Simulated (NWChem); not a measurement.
**SiCl2 (SMILES Cl[Si]Cl): MP3/pcseg-1**

Aim: the vertical ionisation energy of SiCl2 at MP3/pcseg-1, from 2 runs. 

The calculation is run with NWChem 7.3.0.

5 further runs of the same task are left out: 5 set aside as unsound or not needed.

**Experimental background.**

Dichlorosilylene is a bent triatomic molecule with a singlet ground state, ¹A₁. The properties below are for the gas and are quoted from reference works.

Spectroscopy gives a ground-state Si–Cl bond length r₀ of 2.068 Å and a Cl–Si–Cl angle of 101.5° [4]. The r₀ length includes zero-point motion and should exceed the equilibrium length of a static calculation by a few thousandths of an ångström. The symmetric stretch ν₁ lies at 521.6 cm⁻¹ and the bend ν₂ at 200.6 cm⁻¹ [4].

The origin T₀₀ of the transition from the ground state to the excited ¹B₁ state is at 30013.5 cm⁻¹ [4], about 3.7 eV. In the excited state the bond shortens to 2.032 Å and the angle opens to 123.4° [4]. Because the angle changes by 21.9°, a vertical excitation energy calculated at the ground-state geometry lies above T₀₀; the closer counterpart is the energy difference between the two relaxed states, corrected for their zero-point energies. Laser-induced fluorescence detects the molecule in silicon chloride or chlorine plasmas with excitation at 320 nm [5]. That photon energy is about 0.15 eV above the origin, so the wavelength does not mark the origin itself.

For the standard enthalpy of formation of the gas, one compilation lists −171 ± 3 kJ/mol from mass spectrometry, −167 kJ/mol from tensimetric work and −163 ± 2 kJ/mol from flow, static and equilibrium measurements [1]. Other compiled values are −169 ± 3 kJ/mol at 298 K [3] and −165.64 kJ/mol [2]. These values span 8 kJ/mol, and the stated error ranges of the two extremes do not overlap. They can expose a gross error in a calculated enthalpy but are not a fine test.

Sources

[1] a printed reference work, on structures and heats of formation of silylenes
[2] a printed reference work, on thermochemical and exergy tables of inorganic chemicals
[3] a printed reference work, on enthalpies of formation of free radicals
[4] a printed reference work, on spectroscopy of triatomic heavy carbene analogs
[5] a printed reference work, on laser-induced fluorescence detection of plasma species

The runs below aren't set against these values.

**1. Starting point**

SiCl2: 3 atoms, total charge 0, spin state singlet. SMILES: `Cl[Si]Cl`. The shape is that of a GFN2-xTB optimisation.

Bond lengths: Si1–Cl2 2.052 Å, Si1–Cl3 2.052 Å. Angles: Cl2–Si1–Cl3 101.1°.

**2. A single-point energy at MP3/pcseg-1**

Input file cl2si.nw:

```
start cl2si
memory stack 880 mb heap 220 mb global 1100 mb

geometry noautosym nocenter noautoz
   Si    0.005140   -0.006950   -0.869340
   Cl    1.581630   -0.018940    0.444080
   Cl   -1.586770    0.025890    0.425270
end

basis spherical
   * library pcseg-1
end

scf
   thresh 1e-06
   maxiter 60
   direct
   print medium
end

tce
   scf
   mbpt3
   freeze core 15
   maxiter 100
end

task tce
```

Command:

```bash
$ nwchem cl2si.nw > cl2si.out
```

The log of the run:

```text
Northwest Computational Chemistry Package (NWChem) 7.3.0
             --------------------------------------------------------

           Job information
           ---------------

    nwchem branch   = 7.3.0
    use scalapack   = T
    input           = cl2si.nw
    prefix          = cl2si.
    data base       = ./cl2si.db
    status          = startup
    nproc           =        1

           Memory information
           ------------------

    heap     =     28835836 doubles =      220.0 Mbytes
    stack    =    115343361 doubles =      880.0 Mbytes
    global   =    144179200 doubles =     1100.0 Mbytes (distinct from heap & stack)
    total    =    288358397 doubles =     2200.0 Mbytes
    verify   = yes
    hardfail = no

           Directory information
           ---------------------

  0 permanent = .
  0 scratch   = .

                                NWChem Input Module
                                -------------------

 Scaling coordinates for geometry "geometry" by  1.889725989
 (inverse scale =  0.529177249)

                             Geometry "geometry" -> ""
                             -------------------------

 Output coordinates in angstroms (scale by  1.889725989 to convert to a.u.)

  No.       Tag          Charge          X              Y              Z
 ---- ---------------- ---------- -------------- -------------- --------------
    1 Si                  14.0000     0.00514000    -0.00695000    -0.86934000
    2 Cl                  17.0000     1.58163000    -0.01894000     0.44408000
    3 Cl                  17.0000    -1.58677000     0.02589000     0.42527000

      Atomic Mass
      -----------

      Si                27.976930
      Cl                34.968850

 Effective nuclear repulsion energy (a.u.)     171.0119910714

            Nuclear Dipole moment (a.u.)
            ----------------------------
        X                 Y               Z
 ---------------- ---------------- ----------------
    -0.0291395747     0.0394007869     4.9287644262

            XYZ format geometry
            -------------------
     3
 geometry
 Si                    0.00514000    -0.00695000    -0.86934000
 Cl                    1.58163000    -0.01894000     0.44408000
 Cl                   -1.58677000     0.02589000     0.42527000

 ==============================================================================
                                internuclear distances
 ------------------------------------------------------------------------------
       center one      |      center two      | atomic units |  angstroms
 ------------------------------------------------------------------------------
    2 Cl               |   1 Si               |     3.87764  |     2.05196
    3 Cl               |   1 Si               |     3.87798  |     2.05214
 ------------------------------------------------------------------------------
                         number of included internuclear distances:          2
 ==============================================================================

 ==============================================================================
                                 internuclear angles
 ------------------------------------------------------------------------------
        center 1       |       center 2       |       center 3       |  degrees
 ------------------------------------------------------------------------------
    2 Cl               |   1 Si               |   3 Cl               |   101.09
 ------------------------------------------------------------------------------
                            number of included internuclear angles:          1
 ==============================================================================

 Summary of "ao basis" -> "" (spherical)
 ------------------------------------------------------------------------------
       Tag                 Description            Shells   Functions and Types
 ---------------- ------------------------------  ------  ---------------------
 *                          pcseg-1                   on all atoms

                      Basis "ao basis" -> "ao basis" (spherical)
                      -----
  [basis functions not shown]

 Summary of "ao basis" -> "ao basis" (spherical)
 ------------------------------------------------------------------------------
       Tag                 Description            Shells   Functions and Types
 ---------------- ------------------------------  ------  ---------------------
 Si                         pcseg-1                  8       18   4s3p1d
 Cl                         pcseg-1                  8       18   4s3p1d

                                 NWChem SCF Module
                                 -----------------

  ao basis        = "ao basis"
  functions       =    54
  atoms           =     3
  closed shells   =    24
  open shells     =     0
  charge          =   0.00
  wavefunction    = RHF
  input vectors   = atomic
  output vectors  = ./cl2si.movecs
  use symmetry    = F
  symmetry adapt  = F

 Summary of "ao basis" -> "ao basis" (spherical)
 ------------------------------------------------------------------------------
       Tag                 Description            Shells   Functions and Types
 ---------------- ------------------------------  ------  ---------------------
 Si                         pcseg-1                  8       18   4s3p1d
 Cl                         pcseg-1                  8       18   4s3p1d

 Forming initial guess at       0.0s

      Superposition of Atomic Density Guess
      -------------------------------------

 Sum of atomic energies:       -1207.68372901

[... 3 lines left out ...]
 Total energy =   -1208.159249
 1-e energy   =   -2011.628431
 2-e energy   =     632.457191
[... 6 lines left out ...]
         Quadratically convergent ROHF
[... 1 line left out ...]
 Convergence threshold     :          1.000E-06
[... 1 line left out ...]
 Final Fock-matrix accuracy:          1.000E-08
[... 10 lines left out ...]
       Final RHF  results
[... 2 lines left out ...]
         Total SCF energy =  -1207.904066809123
      One-electron energy =  -2012.143592996519
      Two-electron energy =    633.227535115999
 Nuclear repulsion energy =    171.011991071396
[... 3 lines left out ...]
             Final eigenvalues
[... 38 lines left out ...]
                       ROHF Final Molecular Orbital Analysis
[... 142 lines left out ...]
 Vector   32  Occ=0.000000D+00  E= 4.677444D-01
              MO Center= -9.9D-04,  4.7D-03,  5.9D-01, r^2= 7.4D+00
   Bfn.  Coefficient  Atom+Function         Bfn.  Coefficient  Atom+Function
  ----- ------------  ---------------      ----- ------------  ---------------
    47      0.818867  3 Cl px                29      0.813387  2 Cl px
    31      0.566588  2 Cl pz                49     -0.555944  3 Cl pz
    44     -0.476387  3 Cl px                26     -0.472928  2 Cl px
[... 4 lines of this table left out ...]
              MO Center= -6.8D-03,  5.7D-03,  7.1D-01, r^2= 6.2D+00
   Bfn.  Coefficient  Atom+Function         Bfn.  Coefficient  Atom+Function
  ----- ------------  ---------------      ----- ------------  ---------------
    47     -0.728673  3 Cl px                29      0.719893  2 Cl px
     4      0.663745  1 Si s                 31      0.647326  2 Cl pz
    49      0.639449  3 Cl pz                44      0.539053  3 Cl px
[... 4 lines of this table left out ...]
              MO Center= -2.0D-03,  3.0D-03,  3.8D-01, r^2= 5.2D+00
   Bfn.  Coefficient  Atom+Function         Bfn.  Coefficient  Atom+Function
  ----- ------------  ---------------      ----- ------------  ---------------
    49     -0.644461  3 Cl pz                31     -0.638743  2 Cl pz
    46      0.618486  3 Cl pz                28      0.613137  2 Cl pz
    29      0.497272  2 Cl px                47     -0.489665  3 Cl px
    26     -0.461767  2 Cl px                44      0.454514  3 Cl px
    13      0.359982  1 Si pz                22     -0.212058  2 Cl s

 center of mass
 --------------
 x =  -0.00069360 y =   0.00093785 z =   0.11731738

 moments of inertia (a.u.)
 ------------------
         121.501664672859           8.874390952541          -3.003694311126
           8.874390952541         748.172736160720          -0.917457122011
          -3.003694311126          -0.917457122011         626.937549554756

  Mulliken analysis of the total density
  --------------------------------------

    Atom       Charge   Shell Charges
 -----------   ------   -------------------------------------------------------
    1 Si  14    13.33   2.00  2.00  1.21  0.61  5.99  1.29  0.05  0.17
    2 Cl  17    17.34   2.00  2.00  1.20  0.75  5.99  3.83  1.54  0.02
    3 Cl  17    17.34   2.00  2.00  1.20  0.75  5.99  3.83  1.54  0.02

       Multipole analysis of the density wrt the origin
       ------------------------------------------------

     L   x y z        total         open         nuclear
     -   - - -        -----         ----         -------
     0   0 0 0     -0.000000      0.000000     48.000000

     1   1 0 0      0.003401      0.000000     -0.029140
[... 8 lines of this table left out ...]
     2   0 0 2    -30.292944      0.000000     60.735148

                   NWChem Extensible Many-Electron Theory Module
                   ---------------------------------------------

              ======================================================
                   This portion of the program was automatically
                  generated by a Tensor Contraction Engine (TCE).
                  The development of this portion of the program
                 and TCE was supported by US Department of Energy,
                Office of Science, Office of Basic Energy Science.
                      TCE is a product of Battelle and PNNL.
              ======================================================

            General Information
            -------------------
      Number of processors :     1
         Wavefunction type : Restricted Hartree-Fock
          No. of electrons :    48
           Alpha electrons :    24
            Beta electrons :    24
           No. of orbitals :   108
            Alpha orbitals :    54
             Beta orbitals :    54
        Alpha frozen cores :    15
         Beta frozen cores :    15
     Alpha frozen virtuals :     0
      Beta frozen virtuals :     0
         Spin multiplicity : singlet
    Number of AO functions :    54
       Number of AO shells :    24
        Use of symmetry is : off
      Symmetry adaption is : off
         Schwarz screening : 0.10D-09

          Correlation Information
          -----------------------
          Calculation type : Third-order tensor many-body perturbation theory
   Perturbative correction : none
            Max iterations :      100
        Residual threshold : 0.10D-06
     T(0) DIIS level shift : 0.00D+00
     L(0) DIIS level shift : 0.00D+00
     T(1) DIIS level shift : 0.00D+00
     L(1) DIIS level shift : 0.00D+00
     T(R) DIIS level shift : 0.00D+00
     T(I) DIIS level shift : 0.00D+00
   CC-T/L Amplitude update :  5-th order DIIS
                I/O scheme : Global Array Library
        L-threshold :  0.10D-06
        EOM-threshold :  0.10D-06
 no EOMCCSD initial starts read in
 TCE RESTART OPTIONS
 READ_INT:   F
 WRITE_INT:  F
 READ_TA:    F
 WRITE_TA:   F
 READ_XA:    F
 WRITE_XA:   F
 READ_IN3:   F
 WRITE_IN3:  F
 SLICE:      F
 D4D5:       F
 quantumc:   F
 qrotation:  F
 pwtce:      F
 qducc:      F
 nacto:                         0
 nrotv:                         0
 nrot:                          0

            Memory Information
            ------------------
          Available GA space size is     144176284 doubles
          Available MA space size is     144176220 doubles

 Maximum block size        32 doubles

 tile_dim =     30

 Block   Spin    Irrep     Size     Offset   Alpha
 -------------------------------------------------
   1    alpha     a      9 doubles       0       1
   2    beta      a      9 doubles       9       1
   3    alpha     a     30 doubles      18       3
   4    beta      a     30 doubles      48       3

 Global array virtual files algorithm will be used

 Parallel file system coherency ......... OK

 Fock matrix recomputed
 1-e file size   =             1521
 1-e file name   = ./cl2si.f1

 tce_ao2e: fast2e=1
 half-transformed integrals in memory

 2-e (intermediate) file size =        11731068
 2-e (intermediate) file name = ./cl2si.v2i

 tce_mo2e: fast2e=1
 2-e integrals stored in memory

 2-e file size   =          3878442
 2-e file name   = ./cl2si.v2
 T1-number-of-tasks                    1

 t1 file size   =              270
 t1 file name   = ./cl2si.t1
 t1 file handle =       -999
 T2-number-of-boxes                    2

 t2 file size   =           145800
 t2 file name   = ./cl2si.t2
 t2 file handle =       -996

 MBPT(2) iterations
 --------------------------------------------------------
 Iter          Residuum       Correlation     Cpu    Wall
 --------------------------------------------------------
    1   0.0000001963585  -0.3340416139697     0.0     0.0
    2   0.0000000000002  -0.3340416260933     0.0     0.0
 --------------------------------------------------------
 Iterations converged
 MBPT(2) correlation energy / hartree =        -0.334041626093301
 MBPT(2) total energy / hartree       =     -1208.238108435216645

 MBPT(3) iterations
 --------------------------------------------------------
 Iter          Residuum       Correlation     Cpu    Wall
 --------------------------------------------------------
    1   0.1297322095033   0.0000000000000     0.0     0.0
    2   0.0000000434182  -0.0296683843426     0.0     0.0
 --------------------------------------------------------
 Iterations converged
 MBPT(3) correlation energy / hartree =        -0.029668384342603
 MBPT(3) total energy / hartree       =     -1208.267776819559231

 Task  times  cpu:        6.3s     wall:        6.3s
 Total times  cpu:        6.3s     wall:        6.3s
```

Run time: 6.9 s. Hardware: 1 thread of AMD EPYC 7B13 (Zen 3), shared host; peak memory 0.22 GiB.

(Part 1 of 2 ends here.)
